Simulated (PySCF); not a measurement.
# PF3 (phosphorus trifluoride): CCSD(T)/STO-6G

Aim: the vertical singlet–triplet gap of PF3 (phosphorus trifluoride) at CCSD(T)/STO-6G, from 2 runs. Input form: a Python script.

The results are computed with PySCF 2.14.0.

22 further runs of the same task are left out: 12 that didn't finish, 10 set aside as unsound or not needed.

**What is known from experiment.**

These values describe the free PF₃ molecule in the gas phase, a pyramidal symmetric top, and all come from reference works. The rotational constant for the axes perpendicular to the symmetry axis (A = B) is 7819.9 MHz, compiled from rotational spectroscopy [5]. Another compilation gives 0.260847 cm⁻¹ [4], which on conversion agrees to about 0.1 MHz.

All four fundamentals appear in two compilations each. The symmetric stretch ν₁ (A₁) is put at 893.2 cm⁻¹ [2] and 892 cm⁻¹ [3], and the symmetric bend ν₂ (A₁) at 486.5 cm⁻¹ [2] and 487 cm⁻¹ [3]. The degenerate stretch ν₃ (E) is put at 858.4 cm⁻¹ [2] and 860 cm⁻¹ [1], and the degenerate bend ν₄ (E) at 345.6 cm⁻¹ [2] and 344 cm⁻¹ [1]. Within each pair the difference is below 2 cm⁻¹. Because these are observed fundamentals, harmonic wavenumbers calculated for the static molecule should lie higher, by roughly 10 cm⁻¹ for the stretches.

The dipole moment is given as 1.03 D [9] and 1.0 D [7]. For the geometry, one work gives a P–F length of 157 pm and an F–P–F angle of 97.7° [6]. Another gives a length of 1.56 Å, from gas electron diffraction or microwave work [8].

The first ionisation energy is 12.30 eV [13]. This matches the vertical energy usually reported for PF₃; the adiabatic energy is lower. The electron affinity is given as −1 eV [13], the negative sign meaning that the anion lies above the neutral molecule and a free electron.

The enthalpy of formation is less settled. The standard value for the gas is given as −958.4 kJ/mol [10], whereas other compilations have about −919 kJ/mol. A value of −944.8 kJ/mol, derived from the reaction of CaF₂ with PCl₃ [12], is 13.6 kJ/mol less negative than the first. An older value for the ideal gas, formed from the elements at 0 K, is −224.0 ± 0.9 kcal/mol [11]. Any comparison must use the same reference form of phosphorus, since red phosphorus lies below white by roughly 18 kJ/mol per mole of atoms.

Three geometric values are doubtful. A P–F length of 1.54 Å [7] is an old value and is short against the usual 1.57 Å. The accompanying F–P–F angle of 104° [7] is also old and is clearly too wide, the usual angle being about 97.8°. An angle of 96.9°, from gas electron diffraction or microwave work [8], is much closer but still slightly low, and later gas-phase work favours the larger angle.

Sources

[1] a printed reference work, on vibrational frequencies and rotational constants of small molecules
[2] a printed reference work, on vibrational frequencies of pyramidal inorganic molecules and ions
[3] a printed reference work, on rotational constants, vibrational frequencies and rotation barriers of molecules
[4] a printed reference work, on rotational constants and geometries of four-atomic molecules
[5] a printed reference work, on rotational energy levels of symmetric rotor molecules
[6] a printed reference work, on bonding and geometry of period 3 fluorides
[7] a printed reference work, on dipole moments and bond data of small molecules
[8] a printed reference work, on shapes of AB3 molecules and bond angles
[9] a printed reference work, on dielectric and dipole properties of inorganic substances
[10] a printed reference work, on standard thermodynamic properties of inorganic substances
[11] a printed reference work, on enthalpies of formation of small gas molecules
[12] a printed reference work, on thermochemistry and electrode potentials of phosphorus compounds
[13] a printed reference work, on absolute electronegativity and hardness of atoms and ligands

This is context; the session makes no direct comparison.

## Step 1: The structure to begin with

PF3: 4 atoms, total charge 0, spin state singlet. As SMILES, `FP(F)F`. Geometry: relaxed at PBE0-D4/def2-TZVP.

Bond lengths: F1–P2 1.572 Å, P2–F3 1.572 Å, P2–F4 1.572 Å. Angles: F1–P2–F3 97.6°, F1–P2–F4 97.6°, F3–P2–F4 97.6°.

## Step 2: A single-point energy at CCSD(T)/STO-6G

File geometry.xyz:

```xyz
4
F3P
F      0.834400    -0.663200     0.874500
P     -0.297500     0.314600     0.392300
F     -1.061900    -0.696500    -0.536900
F      0.525000     1.045200    -0.730000
```

File calc.py:

```python
# FP(F)F
from pyscf import gto, scf, cc

mol = gto.Mole()
mol.atom = 'geometry.xyz'
mol.max_memory = 1860
mol.basis = 'sto-6g'
mol.spin = 0
mol.verbose = 3
mol.build()

hf = scf.RHF(mol)
hf.conv_tol = 1e-10
hf.kernel()
if not hf.converged:
    hf = hf.newton().run(hf.mo_coeff, hf.mo_occ)

mycc = cc.CCSD(hf, frozen=8)
mycc.kernel()
e_t = mycc.ccsd_t()
e_final = mycc.e_tot + e_t
print(f'total energy: {e_final:.8f} hartree')
```

On the command line:

```bash
OMP_NUM_THREADS=1 python calc.py
```

What it wrote:

```text
converged SCF energy = -636.42396990148
E(CCSD) = -636.5173479555717  E_corr = -0.0933780540917853
CCSD(T) correction = -0.00487536920683838
total energy: -636.52222332 hartree
```

It took 1.1 s on 1 thread of Arm Neoverse V1, shared host; peak memory 0.1 GiB.

## Step 3: The triplet

File run.py:

```python
from pyscf import gto, scf, cc

mol = gto.M(
    atom='''
F    0.834400  -0.663200   0.874500
P   -0.297500   0.314600   0.392300
F   -1.061900  -0.696500  -0.536900
F    0.525000   1.045200  -0.730000
''',
    basis='sto-6g',
    charge=0,
    spin=2,
    verbose=3,
    max_memory=1860,
)

calc0 = scf.UHF(mol)
calc0.conv_tol = 1e-10
calc0.kernel()
if not calc0.converged:
    calc0 = calc0.newton().run(calc0.mo_coeff, calc0.mo_occ)

mycc = cc.CCSD(calc0, frozen=8)
mycc.kernel()
e_t = mycc.ccsd_t()
energy = mycc.e_tot + e_t
print(f'total energy: {energy:.8f} hartree')
```

On the command line:

```bash
OMP_NUM_THREADS=1 python run.py
```

What it wrote:

```text
WARN: HOMO 0.211191639568569 >= LUMO -0.328252690410987

converged SCF energy = -636.112241227921  <S^2> = 2.0129314  2S+1 = 3.0086086
E(UCCSD) = -636.2036019977497  E_corr = -0.09136076982848329
UCCSD(T) correction = -0.00654942260516585
total energy: -636.21015142 hartree
```

Wall time 1.6 s (1 thread of Arm Neoverse V1, shared host); peak memory 0.1 GiB.

## Step 4: Outcome

Level: CCSD(T)/STO-6G, 8 core orbitals frozen.

| quantity | value |
| --- | --- |
| singlet: total energy | -636.52222 Eh |
| singlet: dipole moment (Hartree–Fock density) | 1.35 D |
| singlet: HOMO energy (Hartree–Fock orbitals) | -8.57 eV |
| singlet: LUMO energy (Hartree–Fock orbitals) | 11.57 eV |
| singlet: HOMO–LUMO gap (Hartree–Fock orbitals) | 20.14 eV |
| singlet: correlation energy (8 core orbitals frozen) | -98.3 mEh |
| singlet: (T) correction | -4.88 mEh |
| singlet: T1 diagnostic | 0.011 |
| triplet: total energy | -636.21015 Eh |
| triplet: dipole moment (Hartree–Fock density) | 1.83 D |
| triplet: HOMO energy (Hartree–Fock orbitals) (highest over α and β) | -0.22 eV |
| triplet: LUMO energy (Hartree–Fock orbitals) (lowest over α and β) | 3.24 eV |
| triplet: correlation energy (8 core orbitals frozen) | -97.9 mEh |
| triplet: (T) correction | -6.55 mEh |
| triplet: ⟨S²⟩ of the reference determinant | 2.013 |
| triplet: T1 diagnostic | 0.024 |
| vertical energy of the triplet above the singlet | 8.492 eV |

What this shows: At this shape the triplet lies 8.49 eV (819 kJ/mol) above the singlet. In a minimal basis such a difference can be off by several eV, whatever the method. The triples (singlet) make up 5.0 % of the correlation energy. The triples (triplet) make up 6.7 % of the correlation energy.
